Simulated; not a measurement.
# singlet [SiH3]+ at 6 levels

Wanted: a comparison of 6 runs (B3LYP/6-31G*, BLYP/cc-pVTZ, HSE06/cc-pVTZ, wB97M-V/cc-pVTZ, RPA@PBE0/cc-pVTZ, MP2/cc-pVTZ) of singlet [SiH3]+. 

The results are computed with an electronic-structure code.

30 further runs of the same task are left out: 30 set aside as unsound or not needed.

**What is known from experiment.**

The silyl radical is a pyramid of $C_{3v}$ symmetry with three Si–H bonds and an unpaired electron in a silicon orbital of mixed 3s and 3p character; the values below are compiled ones from reference works. The 3p part of that orbital appears in ESR of the radical isolated in krypton, where the $^{29}\mathrm{Si}$ anisotropic coupling constant $B$ has a magnitude of $24$ G [5]. The isotropic $^{1}\mathrm{H}$ coupling of the matrix-trapped radical is $8.1$ G [6]. In krypton the radical rotates, and the observed $g_\perp = 2.005$ and $g_\parallel = 2.007$ [5] are motional averages, not the principal values of a fixed molecule.

The pyramid inverts through a planar form, and its umbrella mode $\nu_2$ ($A_1$) lies at $727.9\ \mathrm{cm^{-1}}$ in the gas [4]. This is an anharmonic interval in a double-well potential, so a harmonic frequency computed at the pyramidal minimum should lie above it.

For the energy of the bonds, the enthalpy of formation of the gas at $298$ K is given as $205.4 \pm 13$ kJ/mol [1] and as $200.4 \pm 2.5$ kJ/mol [2], which agree within their uncertainties. The $\mathrm{H_2Si{-}H}$ dissociation energy is listed as $268$ kJ/mol [3], which is low against the usual value of about $290$ kJ/mol and is doubtful as a benchmark. Adding an electron to the half-filled orbital releases $1.406$ eV, the electron affinity [3].

Sources

[1] a printed reference work, on heats of formation of free radicals
[2] a printed reference work, on enthalpies of formation of free radicals
[3] a printed reference work, on structure and properties of AH3 type molecules
[4] a printed reference work, on vibrational frequencies of pyramidal XH3 molecules
[5] a printed reference work, on ESR of matrix-isolated Group IV hydride radicals
[6] a printed reference work, on EPR hyperfine couplings of small inorganic radicals

The runs below aren't set against these values.

## 1. Starting point

[SiH3]+: 4 atoms, total charge +1, spin state singlet. As SMILES of the parent species, `[SiH3]`. Geometry: relaxed at PBE0-D4/def2-TZVP. That shape belongs to the parent species and isn't relaxed for this state.

Bond lengths: Si1–H2 1.486 Å, Si1–H3 1.486 Å, Si1–H4 1.486 Å. Angles: H2–Si1–H3 111.2°, H2–Si1–H4 111.2°, H3–Si1–H4 111.2°.

## 2. The energy at B3LYP/6-31G(d) (spherical functions) (run 1)

Input file job.yaml:

```yaml
crystal:
  periodic: [false, false, false]
  atoms:
    - {symbol: Si, position_ang: [0.293780, -0.026900, -0.164030]}
    - {symbol: H, position_ang: [0.559150, 0.665300, 1.123900]}
    - {symbol: H, position_ang: [-0.224040, -1.401650, 0.060130]}
    - {symbol: H, position_ang: [-0.628890, 0.763250, -1.019990]}
basis:
  gaussian:
    orbitals: 6-31G_st_-spherical.json
total_charge: 1
hamiltonian:
  xc: {name: B3LYP}
accuracy: high
output: {orbitals: {seedname: orbitals}}
```

The basis set 6-31G* is read from a file made from the Basis Set Exchange's data (not shown).

Launch:

```bash
$ dft run job.yaml --threads 1 --pin off --max-ram 3480MiB --events-out events.jsonl --progress --plain --runs-dir runs
```

Log:

```text
Warning: RAYON_NUM_THREADS=1 ignored (pool sized by the plan → 1); use --threads N
Functional definition: B3LYP
  name "B3LYP"
  parameter a0 = 0.2
  parameter ax = 0.72
  parameter ac = 0.81
  exchange = (1 - a0 - ax)*slater_x + ax*b88_x + a0*exact_x
  correlation = (1 - ac)*vwn_rpa_c + ac*lyp_c
454 factors; integrals over basis functions are off by at most 3.5e-9 eV
mean field evaluation 1: about -7915.3082 eV, gradient 1.2e1 eV
mean field evaluation 2: about -7915.7903 eV, gradient 5.4e0 eV
mean field evaluation 4: about -7915.9213 eV, gradient 1.1e-1 eV
mean field evaluation 8: about -7915.9156 eV, gradient 2.3e-4 eV
mean field -7915.91561358 eV, -290.9045331989 hartree, gradient 3.9e-8 eV, S^2 0.000000; 0 other end points of the search recorded, 0 dependent functions left out
reference -7915.91564352 eV, -290.9045342990 hartree; 8, 8 occupied and 16, 16 virtual orbitals, 454 factors
Total energy: -7915.91564352 eV, -290.9045342990 hartree
```

It took 0.7 s on 1 thread of Arm Neoverse V2, shared host.

## 3. The energy at BLYP/cc-pVTZ (run 2)

Input file run.yaml:

```yaml
basis:
  gaussian:
    orbitals: cc-pVTZ
crystal:
  periodic: [false, false, false]
  atoms:
    - symbol: Si
      position_ang: [0.293780, -0.026900, -0.164030]
    - symbol: H
      position_ang: [0.559150, 0.665300, 1.123900]
    - symbol: H
      position_ang: [-0.224040, -1.401650, 0.060130]
    - symbol: H
      position_ang: [-0.628890, 0.763250, -1.019990]
total_charge: 1
output: {orbitals: {seedname: orbitals}}
accuracy: high
hamiltonian:
  xc: {name: BLYP}
```

Launch:

```bash
$ dft run run.yaml --threads 1 --pin off --max-ram 3480MiB --events-out events.jsonl --progress --plain --runs-dir runs
```

Log:

```text
Warning: RAYON_NUM_THREADS=1 ignored (pool sized by the plan → 1); use --threads N
Functional definition: BLYP
  name "BLYP"
  parameter beta = 0.0042
  parameter a = 0.04918
  parameter b = 0.132
  parameter c = 0.2533
  parameter d = 0.349
  exchange = b88_x(beta = beta)
  correlation = lyp_c(a = a, b = b, c = c, d = d)
1241 factors; integrals over basis functions are off by at most 3.3e-9 eV
mean field evaluation 1: about -7914.5711 eV, gradient 1.9e1 eV
mean field evaluation 2: about -7915.1298 eV, gradient 1.5e1 eV
mean field evaluation 4: about -7916.0547 eV, gradient 6.4e-1 eV
mean field evaluation 8: about -7916.0498 eV, gradient 5.5e-3 eV
mean field evaluation 16: about -7916.0498 eV, gradient 2.6e-7 eV
mean field -7916.04978280 eV, -290.9094638268 hartree, gradient 1.5e-8 eV, S^2 0.000000; 0 other end points of the search recorded, 0 dependent functions left out
reference -7916.04982689 eV, -290.9094654468 hartree; 8, 8 occupied and 68, 68 virtual orbitals, 1241 factors
Total energy: -7916.04982689 eV, -290.9094654468 hartree
```

Run time: 1.8 s. Hardware: 1 thread of Arm Neoverse V2, shared host; peak memory 0.14 GiB.

Run 3 isn't shown in full; the table further down has it.

## 4. A single-point energy at wB97M-V/cc-pVTZ (run 4)

Input file molecule.yaml:

```yaml
crystal:
  periodic: [false, false, false]
  atoms:
    - {symbol: Si, position_ang: [0.293780, -0.026900, -0.164030]}
    - {symbol: H, position_ang: [0.559150, 0.665300, 1.123900]}
    - {symbol: H, position_ang: [-0.224040, -1.401650, 0.060130]}
    - {symbol: H, position_ang: [-0.628890, 0.763250, -1.019990]}
basis:
  gaussian: {orbitals: cc-pVTZ}
output: {orbitals: {seedname: orbitals}}
accuracy: high
magnetization: {spin_polarized: false, initial_magnetization: 0}
total_charge: 1
hamiltonian: {xc: {name: wB97M-V}}
```

Launch:

```bash
$ dft run molecule.yaml --threads 1 --pin off --max-ram 3480MiB --events-out events.jsonl --progress --plain --runs-dir runs
```

Log, shortened:

```text
Warning: RAYON_NUM_THREADS=1 ignored (pool sized by the plan → 1); use --threads N
Functional definition: wB97M-V
  name "wB97M-V"
[...]
  gx(w, u) = 1 - cx + cx01*u + cx10*w
  gss(w, u) = css00 + css04*u^4 + css10*w + css20*w^2 + css43*w^4*u^3
  gos(w, u) = cos00 + cos10*w + (cos20 + cos21*u)*w^2 + (cos60 + cos61*u)*w^6
[...]
      + integral(e_c_pw_mod_opposite_spin*gos(b97_w_opposite, b97_u_opposite)) + vv10(b, c)
1241 factors; integrals over basis functions are off by at most 3.3e-9 eV
251 factors; integrals over basis functions are off by at most 2.3e-9 eV
[...]
mean field -7915.25813739 eV, -290.8803713943 hartree, gradient 2.0e-8 eV, S^2 0.000000; 0 other end points of the search recorded, 0 dependent functions left out
reference -7915.25814134 eV, -290.8803715396 hartree; 8, 8 occupied and 68, 68 virtual orbitals, 1241 factors
Total energy: -7915.25814134 eV, -290.8803715396 hartree
```

Run time: 12 s. Hardware: 1 thread of Arm Neoverse V2, shared host; peak memory 0.26 GiB.

Run 5 isn't shown in full; the table further down has it.

## 5. A single-point energy at MP2/cc-pVTZ (run 6)

job.yaml, as its differences from that of step 2:

```diff
@@ -9,7 +9,7 @@
   gaussian:
-    orbitals: 6-31G_st_-spherical.json
+    orbitals: cc-pVTZ
+correlation:
+  method: mp2
+  frozen_orbitals: {H: 0, Si: 5}
+accuracy: high
 total_charge: 1
-hamiltonian:
-  xc: {name: B3LYP}
-accuracy: high
-output: {orbitals: {seedname: orbitals}}
```

Launch:

```bash
$ dft run job.yaml --threads 1 --pin off --max-ram 3480MiB --events-out events.jsonl --progress --plain --runs-dir runs
```

Log:

```text
Warning: RAYON_NUM_THREADS=1 ignored (pool sized by the plan → 1); use --threads N
Functional definition: HF
  name "HF"
  exchange = exact_x
  correlation = 0
1241 factors; integrals over basis functions are off by at most 3.3e-9 eV
mean field evaluation 1: about -7899.8467 eV, gradient 1.0e1 eV
mean field evaluation 2: about -7899.8491 eV, gradient 1.0e1 eV
mean field evaluation 4: about -7900.2907 eV, gradient 4.5e-1 eV
mean field evaluation 8: about -7900.2917 eV, gradient 1.2e-4 eV
mean field -7900.29171222 eV, -290.3303654139 hartree, gradient 6.1e-9 eV, S^2 0.000000; 0 other end points of the search recorded, 0 dependent functions left out
5 core orbitals not correlated: weight in the atoms' cores, before any rotation towards them, 1.000 or more for the frozen orbitals, at most 0.000 for the correlated occupied ones
reference -7900.29171222 eV, -290.3303654139 hartree; 3, 3 occupied and 68, 68 virtual orbitals, 1241 factors
second order -2.86515805 eV of doubles, -0.00000000 eV of singles
Total energy: -7903.15687026 eV, -290.4356580301 hartree
```

Wall time 0.85 s (1 thread of Arm Neoverse V2, shared host); peak memory 0.13 GiB.

## 6. All runs side by side

```csv
run,level,frozen core orbitals,energy (Eh),HOMO energy (eV),LUMO energy (eV),HOMO–LUMO gap (eV),wall time
1,B3LYP/6-31G* (spherical functions),–,-290.904534,-17.22,-11.57,5.65,0.7 s
2,BLYP/cc-pVTZ,–,-290.909465,-15.95,-12.21,3.74,1.8 s
3,HSE06/cc-pVTZ,–,-290.776089,-16.95,-11.64,5.32,2 s
4,wB97M-V/cc-pVTZ,–,-290.880372,-19.60,-9.17,10.44,12 s
5,RPA@PBE0/cc-pVTZ,5,-290.537720,–,–,–,3 s
6,MP2/cc-pVTZ,5,-290.435658,–,–,–,0.85 s
```

## 7. Results

```
                                          quantity          value
                               run 6: total energy  -290.43566 Eh
run 6: correlation energy (5 core orbitals frozen)     -105.3 mEh
```

What this shows: Over runs 1, 2, 3, 4 the HOMO–LUMO gap runs from 3.74 eV (BLYP/cc-pVTZ) to 10.44 eV (wB97M-V/cc-pVTZ). Totals of different functionals can't be ranked against each other. All runs together took 20 s, the longest 12 s.
